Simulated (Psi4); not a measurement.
# One shape, several levels: doublet [C2F4]+

Aim: a comparison of 3 runs (UB3LYP/6-31G*, UHSE06/6-31G*) of doublet [C2F4]+. 

The results are computed with Psi4 1.11.

**Experimental background.**

Tetrafluoroethylene, C₂F₄: measured energies and geometry of the free molecule

These values for gaseous C₂F₄ come from reference works. Dissociative photoionization gives 0 K onsets of 13.717 ± 0.007 eV for CF₃⁺ + CF, 13.740 ± 0.01 eV for CF⁺ + CF₃ and 14.16 ± 0.04 eV for CF₂⁺ + CF₂ [1]. The first two channels differ only in which fragment carries the charge, so their separation of 0.023 eV is the difference between the ionization energies of CF and CF₃. The 0 K onset for CF⁺ + CF₂ + F is 17.39 ± 0.06 eV [1]. It lies 3.65 eV above that for CF⁺ + CF₃, which corresponds to the energy needed to remove F from CF₃. Loss of F from excited states, giving C₂F₃⁺, sets in at 15.88 ± 0.03 eV [1]; this onset is better taken as an upper limit to the ground-state reaction energy than as that energy itself.

The first ionization potential is 10.12 eV [2], close to the well-known adiabatic value. A vertical energy calculated at the neutral geometry lies higher, because the C=C bond lengthens on ionization.

The C–F bond length from gas electron diffraction is 1.319 Å [5]. The F–C–F angle is given as 112.4° [4] and as 114° [3]; the latter is an older, rounded value, and the former is preferred.

The compiled formation enthalpies are doubtful. They are −155.5 kcal/mol at 298.15 K and −154.68 kcal/mol at 0 K [7], and −650.6 kJ/mol [6], which is the 298.15 K value in other units and not independent support. All are old and not negative enough: the usual room-temperature value is now about −675 kJ/mol.

Sources

[1] a printed reference work, on dissociative photoionization thermochemistry of fluorinated ethenes
[2] a printed reference work, on ionization potentials of molecular species
[3] a printed reference work, on bond angles and electron pair repulsion in molecules
[4] a printed reference work, on molecular geometry and bond angles from electron pair domains
[5] a printed reference work, on gas-phase molecular structures of organic and organometallic molecules
[6] a printed reference work, on thermochemistry of gases and solids in plasma processing
[7] a printed reference work, on thermochemical properties of small carbon compounds

This is context; the session makes no direct comparison.

### Step 1. Starting point

[C2F4]+ has 6 atoms, charge +1, and is taken as a doublet. As SMILES of the parent species, `FC(F)=C(F)F`. The shape is that of a PBE0-D4/def2-TZVP optimisation. That shape belongs to the parent species and isn't relaxed for this state.

Bond lengths: F1–C2 1.310 Å, C2–F3 1.310 Å, C2–C4 1.320 Å, C4–F5 1.310 Å, C4–F6 1.310 Å. Angles: F1–C2–F3 113.3°, F1–C2–C4 123.4°, F3–C2–C4 123.4°, C2–C4–F5 123.4°, C2–C4–F6 123.4°, F5–C4–F6 113.3°.

### Step 2. Energy and gradient at UB3LYP/6-31G(d) (spherical functions) (run 1)

The input, calc.in:

```
memory 1.6 GB

molecule {
  1 2
  F
  C 1 R2
  F 2 R3 1 A3
  C 2 R4 1 A4 3 D4
  F 4 R5 2 A5 1 D5
  F 4 R6 5 A6 2 D6

  R2 = 1.310403
  R3 = 1.310461
  A3 = 113.27803
  R4 = 1.31998
  A4 = 123.36136
  D4 = -179.99481
  R5 = 1.310425
  A5 = 123.36791
  D5 = -0.00722
  R6 = 1.310477
  A6 = 113.2713
  D6 = 179.99658
  symmetry c1
}

set globals {
  reference            uks
  puream               true
  e_convergence        1e-09
  d_convergence        1e-08
  scf_type             pk
  dft_radial_points    99
  dft_spherical_points 590
  maxiter              200
}

e_tot, wfn = gradient('b3lyp/6-31G*', return_wfn=True)
oeprop(wfn, 'DIPOLE', 'MULLIKEN_CHARGES', 'MAYER_INDICES')
```

Run with:

```sh
$ psi4 -i calc.in -o calc.out -n 1
```

calc.out:

```text
[...]
  Running in c1 symmetry.
[...]
  Nuclear repulsion =  245.555227630409746
[...]
  Multiplicity = 2
[...]
  Nalpha       = 24
  Nbeta        = 23
[...]
    Number of basis functions: 84
[...]
   @UKS iter   1:  -475.08758045241285    2.94311e-01   4.29900e-03 ADIIS/DIIS
[...]
   @UKS iter  12:  -475.13114786060339   -2.89901e-12   2.40838e-09 DIIS
[...]
   @S^2 Observed:                7.511836536E-01
[...]
    Orbital Energies [Eh]
    ---------------------
    Alpha Occupied:
       1A    -25.054410     2A    -25.054342     3A    -25.054333
       4A    -25.054307     5A    -10.720014     6A    -10.719185
       7A     -1.611673     8A     -1.594423     9A     -1.549545
      10A     -1.537539    11A     -1.150435    12A     -0.951389
      13A     -0.914342    14A     -0.905146    15A     -0.869355
      16A     -0.855887    17A     -0.810909    18A     -0.768710
      19A     -0.753151    20A     -0.748161    21A     -0.738314
      22A     -0.733703    23A     -0.714833    24A     -0.583248
    Alpha Virtual:
      25A     -0.299188    26A     -0.237564    27A     -0.168451
[...]
  @UKS Final Energy:  -475.13114786060339
   => Energetics <=
    Nuclear Repulsion Energy =            245.5552276304097461
    One-Electron Energy =               -1132.9802098428983754
    Two-Electron Energy =                 454.5374234914983163
    DFT Exchange-Correlation Energy =     -42.2435891396130572
    Empirical Dispersion Energy =           0.0000000000000000
    VV10 Nonlocal Energy =                  0.0000000000000000
    Total Energy =                       -475.1311478606033916
[...]
  -Total Gradient:
     Atom            X                  Y                   Z
    ------   -----------------  -----------------  -----------------
       1       -0.000002642250    -0.010601966771    -0.037588258189
       2        0.000000290511     0.127978187911     0.084226713627
       3       -0.000001381788    -0.038761552680     0.005132139137
       4        0.000003101884    -0.127975420538    -0.084311831212
       5        0.000002057250     0.038745294652    -0.005100186589
       6       -0.000001422113     0.010615492437     0.037641368999
[...]
 Multipole Moments:
 ------------------------------------------------------------------------------------
     Multipole            Electronic (a.u.)      Nuclear  (a.u.)        Total (a.u.)
 ------------------------------------------------------------------------------------
 L = 1.  Multiply by 2.5417464519 to convert [e a0] to [Debye]
 Dipole X            :          0.0000049            0.0000084            0.0000133
 Dipole Y            :          0.0000053           -0.0000045            0.0000008
 Dipole Z            :         -0.0001797           -0.0000547           -0.0002344
 Magnitude           :                                                    0.0002348
[...]
  Mulliken Charges: (a.u.)
   Center  Symbol    Alpha    Beta     Spin     Total
       1     F     4.59952  4.51215  0.08737 -0.11167
       2     C     2.80094  2.47566  0.32527  0.72340
       3     F     4.59953  4.51218  0.08736 -0.11171
       4     C     2.80095  2.47567  0.32528  0.72338
       5     F     4.59952  4.51216  0.08736 -0.11168
       6     F     4.59954  4.51218  0.08736 -0.11172
   Total alpha = 24.00000, Total beta = 23.00000, Total charge =  1.00000
  Mayer Bond Indices:
[...]
```

Run time: 20 s. Hardware: 1 thread of Intel Xeon Platinum 8375C at 2.90GHz (Ice Lake), shared host; peak memory 0.99 GiB.

### Step 3. Energy and forces at UHSE06/6-31G(d) (spherical functions) (run 2)

The input, job.in:

```
memory 1.6 GB

molecule geom {
  1 2
  F      2.20946778    -2.14389429    -1.33792610
  C      0.38266954    -1.20980266     0.04856596
  F     -0.63778257    -2.87351755     1.57281905
  C     -0.35602440     1.16936253    -0.07766774
  F      0.66423873     2.83326638    -1.60173186
  F     -2.18301162     2.10345415     1.30882431
  units au
  symmetry c1
  no_reorient
  no_com
}

set basis 6-31G*
set reference uks
set puream true
set e_convergence 1e-09
set d_convergence 1e-08
set scf_type pk
set dft_radial_points 99
set dft_spherical_points 590
set maxiter 200

result = gradient("hse06")
print_variables()
```

Run with:

```sh
$ psi4 -n 1 job.in job.out
```

job.out:

```text
[...]
  Running in c1 symmetry.
[...]
  Nuclear repulsion =  245.555220822946922
[...]
  Multiplicity = 2
[...]
  Nalpha       = 24
  Nbeta        = 23
[...]
    Number of basis functions: 84
[...]
   @UKS iter   1:  -474.68537180001391    3.00929e-01   3.86647e-03 DIIS/ADIIS
[...]
   @UKS iter  12:  -474.72128136956383    4.49063e-11   3.31563e-09 DIIS
[...]
   @S^2 Observed:                7.514685548E-01
[...]
    Orbital Energies [Eh]
    ---------------------
    Alpha Occupied:
       1A    -25.126169     2A    -25.126105     3A    -25.126095
       4A    -25.126070     5A    -10.753002     6A    -10.752105
       7A     -1.627489     8A     -1.609850     9A     -1.564270
      10A     -1.552219    11A     -1.158694    12A     -0.956282
      13A     -0.916967    14A     -0.907986    15A     -0.872406
      16A     -0.856871    17A     -0.812530    18A     -0.769858
      19A     -0.754045    20A     -0.748996    21A     -0.737438
      22A     -0.733632    23A     -0.714981    24A     -0.581194
    Alpha Virtual:
      25A     -0.306888    26A     -0.243859    27A     -0.172711
[...]
  @UKS Final Energy:  -474.72128136956383
   => Energetics <=
    Nuclear Repulsion Energy =            245.5552208229469215
    One-Electron Energy =               -1132.8276372842201454
    Two-Electron Energy =                 452.5861060644179474
    DFT Exchange-Correlation Energy =     -40.0349709727085497
    Empirical Dispersion Energy =           0.0000000000000000
    VV10 Nonlocal Energy =                  0.0000000000000000
    Total Energy =                       -474.7212813695638260
[...]
 Multipole Moments:
 ------------------------------------------------------------------------------------
     Multipole            Electronic (a.u.)      Nuclear  (a.u.)        Total (a.u.)
 ------------------------------------------------------------------------------------
 L = 1.  Multiply by 2.5417464519 to convert [e a0] to [Debye]
 Dipole X            :         -0.6226461            0.6360817            0.0134356
 Dipole Y            :          0.9485921           -0.9688626           -0.0202705
 Dipole Z            :          0.6821032           -0.6967421           -0.0146388
 Magnitude           :                                                    0.0283849
[...]
  -Total Gradient:
     Atom            X                  Y                   Z
    ------   -----------------  -----------------  -----------------
       1        0.032804305374    -0.027101294578    -0.021358376245
       2       -0.047616835504     0.153463548626    -0.008153862075
       3       -0.012404757047    -0.038713041408     0.024869827800
       4        0.047682833416    -0.153492845987     0.008107412631
       5        0.012379158150     0.038711488754    -0.024844132103
       6       -0.032844653178     0.027132154581     0.021379084432
[...]
```

Wall time 44 s (1 thread of Intel Xeon Platinum 8375C at 2.90GHz (Ice Lake), shared host); peak memory 1 GiB.

### Step 4. The energy at UB3LYP/6-31G(d) (Cartesian functions) (run 3)

The input, c2f4.py:

```python
import psi4

psi4.set_memory(1600000000)
psi4.set_num_threads(1)
psi4.core.set_output_file('psi4.out', False)

m = psi4.geometry("""
1 2
F      1.169200    -1.134500    -0.708000
C      0.202500    -0.640200     0.025700
F     -0.337500    -1.520600     0.832300
C     -0.188400     0.618800    -0.041100
F      0.351500     1.499300    -0.847600
F     -1.155200     1.113100     0.692600
symmetry c1
no_reorient
no_com
""")

psi4.set_options({
    'basis': '6-31G*',
    'reference': 'uks',
    'puream': False,
    'e_convergence': 1e-09,
    'd_convergence': 1e-08,
    'scf_type': 'pk',
    'dft_radial_points': 99,
    'dft_spherical_points': 590,
    'maxiter': 200,
})

E, wfn = psi4.energy('b3lyp', return_wfn=True)
psi4.oeprop(wfn, 'MULLIKEN_CHARGES', 'DIPOLE', 'MAYER_INDICES', title='B3LYP')
print('E =', round(E, 9))
```

Run with:

```sh
$ python c2f4.py
```

psi4.out:

```text
[...]
  Running in c1 symmetry.
[...]
  Nuclear repulsion =  245.555220689731556
[...]
  Multiplicity = 2
[...]
  Nalpha       = 24
  Nbeta        = 23
[...]
    Number of basis functions: 90
[...]
   @UKS iter   1:  -475.09354452832343    2.84416e-01   3.97633e-03 ADIIS/DIIS
[...]
   @UKS iter  12:  -475.13589092694161   -3.24007e-12   2.24664e-09 DIIS
[...]
   @S^2 Observed:                7.511900699E-01
[...]
    Orbital Energies [Eh]
    ---------------------
    Alpha Occupied:
       1A    -25.060368     2A    -25.060357     3A    -25.060349
       4A    -25.060336     5A    -10.722711     6A    -10.721753
       7A     -1.612067     8A     -1.594852     9A     -1.549887
      10A     -1.537802    11A     -1.150578    12A     -0.951523
      13A     -0.914459    14A     -0.905206    15A     -0.869420
      16A     -0.855941    17A     -0.811020    18A     -0.768912
      19A     -0.753299    20A     -0.748312    21A     -0.738534
      22A     -0.733927    23A     -0.715047    24A     -0.583304
    Alpha Virtual:
      25A     -0.299132    26A     -0.237856    27A     -0.168880
[...]
  @UKS Final Energy:  -475.13589092694161
   => Energetics <=
    Nuclear Repulsion Energy =            245.5552206897315557
    One-Electron Energy =               -1132.9440233206560151
    Two-Electron Energy =                 454.4691201132459355
    DFT Exchange-Correlation Energy =     -42.2162084092630394
    Empirical Dispersion Energy =           0.0000000000000000
    VV10 Nonlocal Energy =                  0.0000000000000000
    Total Energy =                       -475.1358909269416131
[...]
 Multipole Moments:
 ------------------------------------------------------------------------------------
     Multipole            Electronic (a.u.)      Nuclear  (a.u.)        Total (a.u.)
 ------------------------------------------------------------------------------------
 L = 1.  Multiply by 2.5417464519 to convert [e a0] to [Debye]
 Dipole X            :         -0.6226494            0.6360818            0.0134324
 Dipole Y            :          0.9485934           -0.9688626           -0.0202692
 Dipole Z            :          0.6821054           -0.6967420           -0.0146366
 Magnitude           :                                                    0.0283814
[...]
  Mulliken Charges: (a.u.)
   Center  Symbol    Alpha    Beta     Spin     Total
       1     F     4.58718  4.50005  0.08712 -0.08723
       2     C     2.82562  2.49986  0.32576  0.67453
       3     F     4.58720  4.50008  0.08712 -0.08727
       4     C     2.82563  2.49986  0.32576  0.67451
       5     F     4.58718  4.50006  0.08712 -0.08724
       6     F     4.58720  4.50008  0.08712 -0.08728
   Total alpha = 24.00000, Total beta = 23.00000, Total charge =  1.00000
  Mayer Bond Indices:
[...]
```

The script printed:

```text
E = -475.135890927
```

Run time: 18 s. Hardware: 1 thread of Intel Xeon Platinum 8375C at 2.90GHz (Ice Lake), shared host; peak memory 0.71 GiB.

### Step 5. All runs side by side

```tsv
run	level	properties	task	energy (Eh)	HOMO energy (eV)	LUMO energy (eV)	⟨S²⟩	wall time
1	UB3LYP/6-31G* (spherical functions)	(dipole, mulliken, mayer)	gradient	-475.131148	-15.87	-12.94	0.751	20 s
2	UHSE06/6-31G* (spherical functions)	–	gradient	-474.721281	-15.82	-13.07	0.751	44 s
3	UB3LYP/6-31G* (Cartesian functions)	(mulliken, dipole, mayer)	energy	-475.135891	-15.87	-12.94	0.751	18 s
```

### Step 6. Summary of results

| quantity | value |
| --- | --- |
| run 3: total energy | -475.13589 Eh |
| run 3: HOMO energy (highest over α and β) | -15.87 eV |
| run 3: LUMO energy (lowest over α and β) | -12.94 eV |
| run 3: ⟨S²⟩ | 0.751 |

Totals of different functionals can't be ranked against each other. All runs together took 82 s, the longest 44 s.
